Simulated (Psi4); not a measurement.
**PBE0/cc-pVTZ-DK (sfX2C, sweep point 2) run of GeF2 (SMILES [F][Ge][F])**

What is the vertical singlet–triplet gap of GeF2 at PBE0/cc-pVTZ-DK (sfX2C, sweep point 2)? 

Program for the calculation: Psi4 1.11.

**What is known from experiment.**

Gas-phase and matrix data for the germanium difluoride molecule, GeF₂

All values here are compiled in reference works and describe the single GeF₂ molecule, not the solid difluoride. The structure is the best established part. Microwave spectroscopy of the gas gives an equilibrium Ge–F bond length of 1.7321 Å [3] and an equilibrium F–Ge–F angle of 97.17° [3] or 97.15° [4]. Being equilibrium parameters, they can be set directly beside a computed energy minimum. The electric dipole moment of the gas-phase molecule is 2.61 D [2].

The electronic origin T₀₀ of the lowest-lying ³B₁ state, measured from the ¹A₁ ground state by electronic spectroscopy of the gas, is 30582.7 cm⁻¹ [5]. It connects the vibrational ground levels of the two states and is neither a vertical excitation energy nor a difference between potential minima.

For the molecule held in a matrix, two sets of stretching wavenumbers are compiled. One places the symmetric stretch ν₁ at 692 cm⁻¹ and the antisymmetric stretch ν₃ at 663 cm⁻¹ [6]; the other has 685 and 655 cm⁻¹ [7]. The sets differ by 7 to 8 cm⁻¹, but in both the symmetric stretch is the higher of the two. The bend ν₂ is given as 263 cm⁻¹ [7], a value that may come from gas-phase work rather than from a matrix. Anharmonicity lowers the observed stretching fundamentals by roughly 1% relative to computed harmonic wavenumbers.

The enthalpy of formation of the gas from the elements at 298 K is −574 ± 20 kJ/mol [1]. An uncertainty of that size, about 0.2 eV per molecule, allows only a coarse check on computed energies.

Sources

[1] a printed reference work, on enthalpies of formation of free radicals
[2] a printed reference work, on electric dipole moments of small molecules
[3] a printed reference work, on gas-phase molecular structures, bond lengths and angles
[4] a printed reference work, on gas-phase structures of small inorganic molecules
[5] a printed reference work, on spectroscopy of triatomic heavy carbene analogs
[6] a printed reference work, on vibrational frequencies of triatomic metal halide molecules
[7] a printed reference work, on vibrational frequencies of triatomic metal halides

The runs below aren't set against these values.

### 1 The structure to begin with

GeF2 has 3 atoms, charge 0, and is taken as a singlet. As SMILES, `[F][Ge][F]`. Geometry: relaxed at PBE0-D4/def2-TZVP.

Bond lengths: F1–Ge2 1.745 Å, Ge2–F3 1.745 Å. Angles: F1–Ge2–F3 97.2°.

### 2 A single-point energy at PBE0/cc-pVTZ-DK (sfX2C, sweep point 2)

File job.inp:

```
memory 1.6 GB

molecule {
  0 1
  F     -1.27726589    -2.08210024    -0.94013875
  Ge     1.20470040    -0.55784715     0.60509031
  F      0.05215644     2.51730417     0.31010406
  units au
  symmetry c1
}

set globals {
  puream true
  scf_type pk
  dft_radial_points 99
  dft_spherical_points 590
  relativistic x2c
}

e_tot, wfn = energy('pbe0/cc-pVTZ-DK', return_wfn=True)
```

Command:

```sh
$ psi4 job.inp job.out -n 1
```

job.out:

```text
[...]
  Running in c1 symmetry.
[...]
  Nuclear repulsion =  191.062717756746224
[...]
  Multiplicity = 1
[...]
  Nalpha       = 25
  Nbeta        = 25
[...]
    Number of basis functions: 103
[...]
    WARNING: The X2C and Dirac Hamiltonians have substatially different eigenvalues!
             This is probably caused by the recontraction of the basis set.
[...]
   @RKS iter   1: -2297.41221026371022   -2.88989e+00   1.94201e-02 DIIS/ADIIS
[...]
   @RKS iter   8: -2298.38420640252798   -6.18184e-09   2.92406e-07 DIIS
[...]
    Orbital Energies [Eh]
    ---------------------
    Doubly Occupied:
       1A   -404.576531     2A    -51.220018     3A    -44.734129
       4A    -44.731995     5A    -44.731237     6A    -24.770261
       7A    -24.770242     8A     -6.545196     9A     -4.544763
      10A     -4.538734    11A     -4.535566    12A     -1.280192
      13A     -1.274462    14A     -1.262793    15A     -1.259886
      16A     -1.255110    17A     -1.189124    18A     -1.158237
      19A     -0.574302    20A     -0.470139    21A     -0.444571
      22A     -0.442995    23A     -0.418508    24A     -0.406194
      25A     -0.330549
[...]
  @RKS Final Energy: -2298.38420640252798
   => Energetics <=
    Nuclear Repulsion Energy =            191.0627177567462240
    One-Electron Energy =               -3582.4992527450312991
    Two-Electron Energy =                1169.1758435378224021
    DFT Exchange-Correlation Energy =     -76.1235149520655909
    Empirical Dispersion Energy =           0.0000000000000000
    VV10 Nonlocal Energy =                  0.0000000000000000
    Total Energy =                      -2298.3842064025284344
[...]
 Multipole Moments:
 ------------------------------------------------------------------------------------
     Multipole            Electronic (a.u.)      Nuclear  (a.u.)        Total (a.u.)
 ------------------------------------------------------------------------------------
 L = 1.  Multiply by 2.5417464519 to convert [e a0] to [Debye]
 Dipole X            :          3.0042286           -2.0857990            0.9184296
 Dipole Y            :         -1.1500274            0.7983941           -0.3516332
 Dipole Z            :          0.0000000           -0.0000000            0.0000000
 Magnitude           :                                                    0.9834423
[...]
```

Run time: 23 s. Hardware: 1 thread of AMD EPYC 7B13 (Zen 3), shared host; peak memory 1.4 GiB.

### 3 The triplet, same level

File input.dat:

```
memory 1600 MB

molecule molecule1 {
  0 3
  F     -1.27726589    -2.08210024    -0.94013875
  Ge     1.20470040    -0.55784715     0.60509031
  F      0.05215644     2.51730417     0.31010406
  units bohr
  symmetry c1
}

set globals {
  reference            uks
  puream               true
  scf_type             pk
  dft_radial_points    99
  dft_spherical_points 590
  maxiter              150
  relativistic         x2c
}

energy_value, wavefunction = energy('pbe0/cc-pVTZ-DK', return_wfn=True)
```

Command:

```sh
$ psi4 input.dat output.dat -n 1
```

output.dat:

```text
[...]
  Running in c1 symmetry.
[...]
  Nuclear repulsion =  191.062717756746224
[...]
  Multiplicity = 3
[...]
  Nalpha       = 26
  Nbeta        = 24
[...]
    Number of basis functions: 103
[...]
    WARNING: The X2C and Dirac Hamiltonians have substatially different eigenvalues!
             This is probably caused by the recontraction of the basis set.
[...]
   @UKS iter   1: -2297.13691567189062   -2.61460e+00   2.00476e-02 ADIIS/DIIS
[...]
   @UKS iter  11: -2298.24663369944483   -6.32826e-09   1.49243e-07 DIIS
[...]
   @S^2 Observed:                2.003642329E+00
[...]
    Orbital Energies [Eh]
    ---------------------
    Alpha Occupied:
       1A   -404.595930     2A    -51.238355     3A    -44.751556
       4A    -44.751444     5A    -44.750758     6A    -24.802813
       7A    -24.802806     8A     -6.566301     9A     -4.562890
      10A     -4.561045    11A     -4.560280    12A     -1.307985
      13A     -1.292217    14A     -1.282960    15A     -1.280839
      16A     -1.279582    17A     -1.216724    18A     -1.188752
      19A     -0.609933    20A     -0.506582    21A     -0.471009
      22A     -0.469470    23A     -0.446292    24A     -0.430265
      25A     -0.390936    26A     -0.198643
    Alpha Virtual:
[...]
  @UKS Final Energy: -2298.24663369944483
   => Energetics <=
    Nuclear Repulsion Energy =            191.0627177567462240
    One-Electron Energy =               -3581.3964682804717086
    Two-Electron Energy =                1168.1897840690044177
    DFT Exchange-Correlation Energy =     -76.1026672447238326
    Empirical Dispersion Energy =           0.0000000000000000
    VV10 Nonlocal Energy =                  0.0000000000000000
    Total Energy =                      -2298.2466336994448284
[...]
 Multipole Moments:
 ------------------------------------------------------------------------------------
     Multipole            Electronic (a.u.)      Nuclear  (a.u.)        Total (a.u.)
 ------------------------------------------------------------------------------------
 L = 1.  Multiply by 2.5417464519 to convert [e a0] to [Debye]
 Dipole X            :          3.0259919           -2.0857990            0.9401929
 Dipole Y            :         -1.1583331            0.7983941           -0.3599389
 Dipole Z            :          0.0000000           -0.0000000            0.0000000
 Magnitude           :                                                    1.0067367
[...]
```

Wall time 29 s (1 thread of AMD EPYC 7B13 (Zen 3), shared host); peak memory 1.4 GiB.

### 4 Summary of results

At PBE0/cc-pVTZ-DK (sfX2C, sweep point 2):

| quantity | value |
| --- | --- |
| singlet: total energy | -2298.38421 Eh |
| singlet: dipole moment | 2.50 D |
| singlet: HOMO energy | -8.99 eV |
| singlet: LUMO energy | -2.51 eV |
| singlet: HOMO–LUMO gap | 6.49 eV |
| triplet: total energy | -2298.24663 Eh |
| triplet: dipole moment | 2.56 D |
| triplet: HOMO energy (highest over α and β) | -5.41 eV |
| triplet: ⟨S²⟩ | 2.004 |
| vertical energy of the triplet above the singlet | 3.744 eV |

What this shows: At this shape the triplet lies 3.74 eV (86 kcal/mol) above the singlet.
